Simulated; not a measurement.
# C2F4 (tetrafluoroethylene), step by step

Aim: a geometry optimisation (singlet C2F4, B3LYP5/3-21G), then the harmonic vibrations (singlet C2F4, B3LYP5/3-21G), then a single-point energy (singlet C2F4, CCSD(T)/cc-pVDZ), then the energy (doublet [C2F4]+, UCCSD(T)/cc-pVDZ), then a geometry optimisation (doublet [C2F4]+, UB3LYP5/3-21G) of C2F4. 

Program for the calculation: unnamed code.

7 further runs of the same task are left out: 7 for a known fault of the program.

**Experimental background.**

Tetrafluoroethylene, C₂F₄: measured energies and geometry of the free molecule

These values for gaseous C₂F₄ come from reference works. Dissociative photoionization gives 0 K onsets of 13.717 ± 0.007 eV for CF₃⁺ + CF, 13.740 ± 0.01 eV for CF⁺ + CF₃ and 14.16 ± 0.04 eV for CF₂⁺ + CF₂ [1]. The first two channels differ only in which fragment carries the charge, so their separation of 0.023 eV is the difference between the ionization energies of CF and CF₃. The 0 K onset for CF⁺ + CF₂ + F is 17.39 ± 0.06 eV [1]. It lies 3.65 eV above that for CF⁺ + CF₃, which corresponds to the energy needed to remove F from CF₃. Loss of F from excited states, giving C₂F₃⁺, sets in at 15.88 ± 0.03 eV [1]; this onset is better taken as an upper limit to the ground-state reaction energy than as that energy itself.

The first ionization potential is 10.12 eV [2], close to the well-known adiabatic value. A vertical energy calculated at the neutral geometry lies higher, because the C=C bond lengthens on ionization.

The C–F bond length from gas electron diffraction is 1.319 Å [5]. The F–C–F angle is given as 112.4° [4] and as 114° [3]; the latter is an older, rounded value, and the former is preferred.

The compiled formation enthalpies are doubtful. They are −155.5 kcal/mol at 298.15 K and −154.68 kcal/mol at 0 K [7], and −650.6 kJ/mol [6], which is the 298.15 K value in other units and not independent support. All are old and not negative enough: the usual room-temperature value is now about −675 kJ/mol.

Sources

[1] a printed reference work, on dissociative photoionization thermochemistry of fluorinated ethenes
[2] a printed reference work, on ionization potentials of molecular species
[3] a printed reference work, on bond angles and electron pair repulsion in molecules
[4] a printed reference work, on molecular geometry and bond angles from electron pair domains
[5] a printed reference work, on gas-phase molecular structures of organic and organometallic molecules
[6] a printed reference work, on thermochemistry of gases and solids in plasma processing
[7] a printed reference work, on thermochemical properties of small carbon compounds

The runs below aren't set against these values.

**1. Starting point**

C2F4 has 6 atoms, charge 0, and is taken as a singlet. As SMILES, `FC(F)=C(F)F`. All atoms were displaced at random from a relaxed shape. The run starts from this shape.

Bond lengths: F1–C2 1.313 Å, C2–F3 1.373 Å, C2–C4 1.263 Å, C4–F5 1.314 Å, C4–F6 1.316 Å. Angles: F1–C2–F3 112.0°, F1–C2–C4 130.7°, F3–C2–C4 115.4°, C2–C4–F5 120.4°, C2–C4–F6 137.0°, F5–C4–F6 102.3°.

**2. A geometry optimisation at B3LYP5/3-21G (run 1)**

in.yaml reads:

```yaml
crystal:
  periodic: [false, false, false]
  atoms:
    - {symbol: F, position_ang: [1.261429, -1.100753, -0.839333]}
    - {symbol: C, position_ang: [0.379108, -0.569697, -0.025397]}
    - {symbol: F, position_ang: [-0.278791, -1.522027, 0.713736]}
    - {symbol: C, position_ang: [-0.140448, 0.580991, -0.012639]}
    - {symbol: F, position_ang: [0.326064, 1.529092, -0.794030]}
    - {symbol: F, position_ang: [-1.028354, 1.227909, 0.712242]}
basis:
  gaussian: {orbitals: 3-21G.json}
relax: {}
hamiltonian: {xc: {name: B3LYP5}}
```

The basis set 3-21G is read from a file made from the Basis Set Exchange's data (not shown).

Started as:

```sh
$ dft run in.yaml --threads 1 --pin off --max-ram 2610MiB --events-out events.jsonl --progress --plain --runs-dir runs
```

Log:

```text
Warning: RAYON_NUM_THREADS=1 ignored (pool sized by the plan → 1); use --threads N
The last accepted step is kept in runs//last_step.txt (removed where the run ends without a failure and the disk answers)
[... 46 lines left out ...]
Total energy: -12863.87024491 eV, -472.7385120559 hartree
[... 6 lines left out ...]
Dipole moment:     0.000001    -0.000001    -0.000001 e Å
```

It took 7.5 s on 1 thread of Arm Neoverse V2, shared host; peak memory 0.11 GiB.

The path in brief:

| step | energy from the first frame kept (eV) | largest force (eV/Å) |
| --- | --- | --- |
| 1 | 0.0000 | 4.7298 |
| 2 | -0.5041 | 2.4471 |
| 3 | -0.6694 | 0.0766 |
| 4 | -0.6704 | 0.0328 |
| 5 | -0.6704 | 0.0054 |

After the run. Bond lengths: F1–C2 1.350 Å, C2–F3 1.350 Å, C2–C4 1.319 Å, C4–F5 1.350 Å, C4–F6 1.350 Å. Angles: F1–C2–F3 113.5°, F1–C2–C4 123.2°, F3–C2–C4 123.2°, C2–C4–F5 123.2°, C2–C4–F6 123.2°, F5–C4–F6 113.5°.

**3. Vibrational wavenumbers at B3LYP5/3-21G (run 2)**

molecule.yaml reads:

```yaml
crystal:
  periodic: [false, false, false]
  atoms:
    - {symbol: F, position_ang: [1.256530, -1.082187, -0.840469]}
    - {symbol: C, position_ang: [0.282276, -0.605417, -0.036977]}
    - {symbol: F, position_ang: [-0.252743, -1.541358, 0.775334]}
    - {symbol: C, position_ang: [-0.109273, 0.653922, -0.044831]}
    - {symbol: F, position_ang: [0.425759, 1.589869, -0.857126]}
    - {symbol: F, position_ang: [-1.083541, 1.130687, 0.758648]}
basis:
  gaussian: {orbitals: 3-21G.json}
hamiltonian: {xc: {name: B3LYP5}}
phonons: {temperatures: {t_min: 300, t_max: 1500, t_step: 300}}
```

The basis set 3-21G is read from a file made from the Basis Set Exchange's data (not shown).

Started as:

```sh
$ dft run molecule.yaml --threads 1 --pin off --max-ram 2610MiB --events-out events.jsonl --progress --plain --runs-dir runs
```

Log:

```text
Warning: RAYON_NUM_THREADS=1 ignored (pool sized by the plan → 1); use --threads N
[... 68 lines left out ...]
Total energy: -12863.87027487 eV, -472.7385131572 hartree
[... 6 lines left out ...]
Dipole moment:    -0.000000     0.000000    -0.000000 e Å
Vibrations: 192.78 204.67 381.11 435.85 525.83 528.96 572.93 774.34 1189.95 1335.58 1363.94 1909.45 cm⁻¹, zero-point energy 0.583680 eV
```

It took 9.3 s on 1 thread of Arm Neoverse V2, shared host; peak memory 0.11 GiB.

**4. The energy at CCSD(T)/cc-pVDZ (run 3)**

job.yaml reads:

```yaml
crystal:
  periodic: [false, false, false]
  atoms:
    - {symbol: F, position_ang: [1.256530, -1.082187, -0.840469]}
    - {symbol: C, position_ang: [0.282276, -0.605417, -0.036977]}
    - {symbol: F, position_ang: [-0.252743, -1.541358, 0.775334]}
    - {symbol: C, position_ang: [-0.109273, 0.653922, -0.044831]}
    - {symbol: F, position_ang: [0.425759, 1.589869, -0.857126]}
    - {symbol: F, position_ang: [-1.083541, 1.130687, 0.758648]}
basis:
  gaussian:
    orbitals: cc-pVDZ
correlation:
  method: ccsd_t
scf:
  omitted_lower_state_checks: [cluster_reference]
output:
  orbitals: {seedname: orbitals}
```

Started as:

```sh
$ dft run job.yaml --threads 1 --pin off --max-ram 2610MiB --events-out events.jsonl --progress --plain --runs-dir runs
```

Log:

```text
Warning: RAYON_NUM_THREADS=1 ignored (pool sized by the plan → 1); use --threads N
Functional definition: HF
  name "HF"
  exchange = exact_x
  correlation = 0
these checks for a lower state are left out or cut short: cluster_reference
776 factors; integrals over basis functions are off by at most 7.3e-4 eV
mean field evaluation 1: about -12878.8243 eV, gradient 4.0e1 eV
mean field evaluation 2: about -12879.4784 eV, gradient 4.2e1 eV
mean field evaluation 4: about -12882.6832 eV, gradient 3.9e0 eV
mean field evaluation 8: about -12882.7461 eV, gradient 1.8e-1 eV
mean field evaluation 16: about -12882.7463 eV, gradient 1.3e-6 eV
mean field -12882.74633509 eV, -473.4321955755 hartree, gradient 1.3e-6 eV, S^2 0.000000; 0 other end points of the search recorded, 0 dependent functions left out
6 core orbitals not correlated: weight in the atoms' cores, before any rotation towards them, 1.000 or more for the frozen orbitals, at most 0.000 for the correlated occupied ones
reference -12882.74633509 eV, -473.4321955755 hartree; 18, 18 occupied and 60, 60 virtual orbitals, 776 factors
second order -27.11343323 eV of doubles, -0.00000000 eV of singles
cycle   1  -26.82641739 eV  change    2.9e-1 eV  update   1.2e-1
cycle   2  -27.40229576 eV  change   -5.8e-1 eV  update   3.7e-2
cycle   3  -27.57477361 eV  change   -1.7e-1 eV  update   1.8e-2
cycle   4  -27.56409146 eV  change    1.1e-2 eV  update   3.7e-3
cycle   5  -27.56055135 eV  change    3.5e-3 eV  update   1.6e-3
cycle   6  -27.56194975 eV  change   -1.4e-3 eV  update   4.1e-4
cycle   7  -27.56175708 eV  change    1.9e-4 eV  update   1.3e-4
cycle   8  -27.56158126 eV  change    1.8e-4 eV  update   4.7e-5
cycle   9  -27.56158225 eV  change   -9.9e-7 eV  update   1.6e-5
perturbative correction -0.66882341 eV, -0.0245788070 hartree
Total energy: -12910.97674075 eV, -474.4696438483 hartree
Checks for a lower state left out: cluster_reference
```

It took 4.5 s on 1 thread of Arm Neoverse V2, shared host; peak memory 0.25 GiB.

**5. The doublet cation: a single-point energy at UCCSD(T)/cc-pVDZ (run 4)**

job.yaml: that of step 4 with these lines changed.

```diff
@@ -14,5 +14,7 @@
   method: ccsd_t
+total_charge: 1
+magnetization:
+  spin_polarized: true
+  initial_magnetization: 1
 scf:
   omitted_lower_state_checks: [cluster_reference]
-output:
-  orbitals: {seedname: orbitals}
```

Started as:

```sh
$ dft run job.yaml --threads 1 --pin off --max-ram 2610MiB --events-out events.jsonl --progress --plain --runs-dir runs
```

Log:

```text
Warning: RAYON_NUM_THREADS=1 ignored (pool sized by the plan → 1); use --threads N
[... 4 set-up lines as earlier in the session ...]
these checks for a lower state are left out or cut short: cluster_reference
776 factors; integrals over basis functions are off by at most 7.3e-4 eV
mean field evaluation 1: about -12865.9759 eV, gradient 4.1e1 eV
mean field evaluation 2: about -12866.1847 eV, gradient 4.2e1 eV
mean field evaluation 4: about -12872.4340 eV, gradient 3.0e0 eV
mean field evaluation 8: about -12872.5335 eV, gradient 4.0e-1 eV
mean field evaluation 16: about -12872.5374 eV, gradient 6.3e-6 eV
mean field -12872.53738791 eV, -473.0570236866 hartree, gradient 6.3e-6 eV, S^2 0.755537; 0 other end points of the search recorded, 0 dependent functions left out
6 core orbitals not correlated: weight in the atoms' cores, before any rotation towards them, 1.000 or more for the frozen orbitals, at most 0.000 for the correlated occupied ones
reference -12872.53738791 eV, -473.0570236866 hartree; 18, 17 occupied and 60, 61 virtual orbitals, 776 factors
second order -26.87819935 eV of doubles, -0.00000000 eV of singles
cycle   1  -26.30597682 eV  change    5.7e-1 eV  update   1.6e-1
cycle   2  -27.05678933 eV  change   -7.5e-1 eV  update   5.2e-2
cycle   3  -27.28794147 eV  change   -2.3e-1 eV  update   3.3e-2
cycle   4  -27.28267013 eV  change    5.3e-3 eV  update   1.1e-2
cycle   5  -27.27032168 eV  change    1.2e-2 eV  update   5.1e-3
cycle   6  -27.27346732 eV  change   -3.1e-3 eV  update   1.6e-3
cycle   7  -27.27389717 eV  change   -4.3e-4 eV  update   6.1e-4
cycle   8  -27.27370156 eV  change    2.0e-4 eV  update   2.0e-4
cycle   9  -27.27381703 eV  change   -1.2e-4 eV  update   8.8e-5
cycle  10  -27.27383231 eV  change   -1.5e-5 eV  update   1.8e-5
perturbative correction -0.75357427 eV, -0.0276933437 hartree
Total energy: -12900.56479450 eV, -474.0870118810 hartree
Checks for a lower state left out: cluster_reference
```

Wall time 11 s (1 thread of Arm Neoverse V2, shared host); peak memory 0.54 GiB.

**6. The doublet cation: a structure relaxation at UB3LYP5/3-21G (run 5)**

run.yaml reads:

```yaml
crystal:
  periodic: [false, false, false]
  atoms:
    - symbol: F
      position_ang: [1.256530, -1.082187, -0.840469]
    - symbol: C
      position_ang: [0.282276, -0.605417, -0.036977]
    - symbol: F
      position_ang: [-0.252743, -1.541358, 0.775334]
    - symbol: C
      position_ang: [-0.109273, 0.653922, -0.044831]
    - symbol: F
      position_ang: [0.425759, 1.589869, -0.857126]
    - symbol: F
      position_ang: [-1.083541, 1.130687, 0.758648]
basis:
  gaussian: {orbitals: 3-21G.json}
magnetization: {spin_polarized: true, initial_magnetization: 1}
relax: {}
hamiltonian: {xc: {name: B3LYP5}}
total_charge: 1
```

The basis set 3-21G is read from a file made from the Basis Set Exchange's data (not shown).

Started as:

```sh
$ dft run run.yaml --threads 1 --pin off --max-ram 2610MiB --events-out events.jsonl --progress --plain --runs-dir runs
```

Log:

```text
Warning: RAYON_NUM_THREADS=1 ignored (pool sized by the plan → 1); use --threads N
[... 1 set-up line as earlier in the session ...]
[... 53 lines left out ...]
Total energy: -12854.07356736 eV, -472.3784907963 hartree
[... 6 lines left out ...]
Dipole moment:    -0.000000     0.000000    -0.000000 e Å
```

Run time: 15 s. Hardware: 1 thread of Arm Neoverse V2, shared host; peak memory 0.15 GiB.

Steps, from the record of the run:

| step | energy from the first frame kept (eV) | largest force (eV/Å) |
| --- | --- | --- |
| 1 | 0.0000 | 6.7868 |
| 2 | -0.3256 | 2.6382 |
| 3 | -0.3902 | 0.2207 |
| 4 | -0.3928 | 0.0418 |
| 5 | -0.3930 | 0.0106 |
| 6 | -0.3931 | 0.0001 |

After the run. Bond lengths: F1–C2 1.303 Å, C2–F3 1.303 Å, C2–C4 1.404 Å, C4–F5 1.303 Å, C4–F6 1.303 Å. Angles: F1–C2–F3 117.8°, F1–C2–C4 121.1°, F3–C2–C4 121.1°, C2–C4–F5 121.1°, C2–C4–F6 121.1°, F5–C4–F6 117.8°.

**7. Summary of results**

| quantity | value |
| --- | --- |
| run 1, B3LYP5/3-21G: total energy at the end | -472.73851 Eh |
| run 1, B3LYP5/3-21G: dipole moment | 0.00 D |
| run 2, B3LYP5/3-21G: largest force on an atom | 0.005 eV/Å |
| run 2, B3LYP5/3-21G: lowest harmonic wavenumber | 193 cm⁻¹ |
| run 2, B3LYP5/3-21G: highest harmonic wavenumber | 1909 cm⁻¹ |
| run 2, B3LYP5/3-21G: zero-point energy | 56.3 kJ/mol |
| run 3, CCSD(T)/cc-pVDZ: total energy | -474.46964 Eh |
| run 3, CCSD(T)/cc-pVDZ: HOMO energy (Hartree–Fock orbitals) | -11.34 eV |
| run 3, CCSD(T)/cc-pVDZ: LUMO energy (Hartree–Fock orbitals) | 4.81 eV |
| run 3, CCSD(T)/cc-pVDZ: HOMO–LUMO gap (Hartree–Fock orbitals) | 16.15 eV |
| run 3, CCSD(T)/cc-pVDZ: correlation energy (6 core orbitals frozen) | -1037.4 mEh |
| run 3, CCSD(T)/cc-pVDZ: (T) correction | -24.58 mEh |
| run 3, CCSD(T)/cc-pVDZ: T1 diagnostic | 0.013 |
| doublet cation, run 4: total energy | -474.08701 Eh |
| doublet cation, run 4: correlation energy (6 core orbitals frozen) | -1030.0 mEh |
| doublet cation, run 4: (T) correction | -27.69 mEh |
| doublet cation, run 4: ⟨S²⟩ of the reference determinant | 0.756 |
| doublet cation, run 4: T1 diagnostic | 0.023 |
| doublet cation, run 5: total energy at the end | -472.37849 Eh |
| doublet cation, run 5: ⟨S²⟩ | 0.751 |
| vertical ionisation energy (to the doublet cation), CCSD(T)/cc-pVDZ | 10.412 eV |
| adiabatic ionisation energy (to the doublet cation, no zero-point term), B3LYP5/3-21G | 9.797 eV |

At CCSD(T)/cc-pVDZ: the vertical ionisation energy comes to 10.41 eV (1005 kJ/mol). At B3LYP5/3-21G: the adiabatic ionisation energy (to the doublet cation, no zero-point term) is 9.80 eV (945 kJ/mol). The optimisation (run 1, B3LYP5/3-21G) took 4 steps and changed the energy by -0.670 eV. All 12 modes (run 2, B3LYP5/3-21G) are real, so the shape is a minimum at this level. Mulliken charges (run 2, B3LYP5/3-21G) run from -0.25 on F3 to +0.50 on C2. The triples (run 3, CCSD(T)/cc-pVDZ) make up 2.4 % of the correlation energy.
